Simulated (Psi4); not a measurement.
**ClF (chlorine monofluoride) at wB97X-D/3-21G**

Wanted: a structure relaxation of ClF (chlorine monofluoride). 

The calculation is run with Psi4 1.11.

5 further runs of the same task are left out: 5 set aside as unsound or not needed. Runs told in other sessions of the task aren't counted.

## (1) Starting point

The species is ClF (2 atoms), meant as a singlet with charge 0. As SMILES, `FCl`. The shape is that of a PBE0-D4/def2-TZVP optimisation. The run starts from this shape.

Bond lengths: F1–Cl2 1.620 Å.

## (2) A geometry optimisation at wB97X-D/3-21G

The input, calc.inp:

```
memory 1.6 GB

molecule geom {
  0 1
  F      0.00000000     0.00000000     0.05912953
  Cl     0.00000000     0.00000000     3.11986224
  units bohr
  symmetry c1
}

set {
  basis                3-21G
  reference            rks
  puream               true
  scf_type             pk
  dft_radial_points    99
  dft_spherical_points 590
  g_convergence        gau_tight
  geom_maxiter         50
}

e_tot, wfn = optimize('wb97x-d', return_wfn=True)
```

The run is started by

```sh
$ psi4 calc.inp calc.out -n 1
```

Q: Predict the results. Wanted: total energy at the end; dipole moment; HOMO energy; LUMO energy; HOMO–LUMO gap; bond length; dispersion energy.

Computed results:

Level: wB97X-D/3-21G.

| quantity | value |
| --- | --- |
| total energy at the end | -557.16432 Eh |
| dipole moment | 0.90 D |
| HOMO energy | -11.30 eV |
| LUMO energy | -1.56 eV |
| HOMO–LUMO gap | 9.74 eV |
| bond length | 1.734 Å |
| dispersion energy | -0.02 kJ/mol |

In words: At the final geometry: Bond lengths: F1–Cl2 1.734 Å. The optimisation took 7 steps and changed the energy by -0.218 eV.

**Sources of the measured values.**

These values for the free ClF molecule come from reference works and suit a general check of a calculation better than a fine test.

The equilibrium Cl–F distance is given as $1.63$ Å [4], and a second compilation has $1.6281$ Å [5]. The two agree on rounding, and the equilibrium distance can be set directly beside a computed energy minimum.

For the bond dissociation energy, the compiled values are $61.0$ kcal/mol at 298 K [1], $60.5$ kcal/mol [2] and $60.3$ kcal/mol [3], a span of $0.7$ kcal/mol. A static bond energy computed without spin-orbit coupling lies above the 0 K dissociation energy by roughly 2 kcal/mol, about half of it zero-point energy and half the spin-orbit lowering of the free atoms, while the 298 K enthalpy is itself roughly 1 kcal/mol above the 0 K value.

The formation enthalpies agree less well. At 298 K one compilation gives $-13.5$ kcal/mol [10] and another $-50.3$ kJ/mol [11], or about $-12$ kcal/mol; an old value for 0 K is $-12.12 \pm 0.6$ kcal/mol [9]. The quantity hardly changes between these temperatures, so all three can be compared. Taken with the well-known enthalpies of the free atoms, the 298 K bond energy implies about $-13$ kcal/mol, which favours the more negative figure; the other two are doubtful.

The dipole moment is $0.88$ D [4] or $0.89$ D [6], which tests the magnitude of a computed dipole to about a hundredth of a debye.

The quadrupole coupling constant $eqQ$ of $^{35}$Cl is $-146.0$ MHz [8], and the same magnitude appears unsigned in another compilation [7]. A computed field gradient at chlorine must first be converted with a nuclear quadrupole moment, whose adopted value affects the comparison.

Sources

[1] a printed reference work, on bond dissociation energies of gaseous molecules
[2] a printed reference work, on bond properties of heteronuclear diatomic molecules
[3] a printed reference work, on bond lengths and energies of heteronuclear diatomics
[4] a printed reference work, on bond lengths and dipole moments of small molecules
[5] a printed reference work, on bond force constants and lengths of diatomic molecules
[6] a printed reference work, on preparation and properties of halogen fluorides
[7] a printed reference work, on nuclear quadrupole coupling in diatomic halides
[8] a printed reference work, on nuclear quadrupole coupling constants in molecules
[9] a printed reference work, on enthalpies of formation of small gas molecules
[10] a printed reference work, on thermodynamic properties of gaseous interhalogen compounds
[11] a printed reference work, on standard thermodynamic properties of inorganic substances

Run time: the Psi4 run behind this (2 atoms in its input) took 13 s (wall time) on one thread of AMD EPYC 7B13 (Zen 3). The host was shared with other jobs.
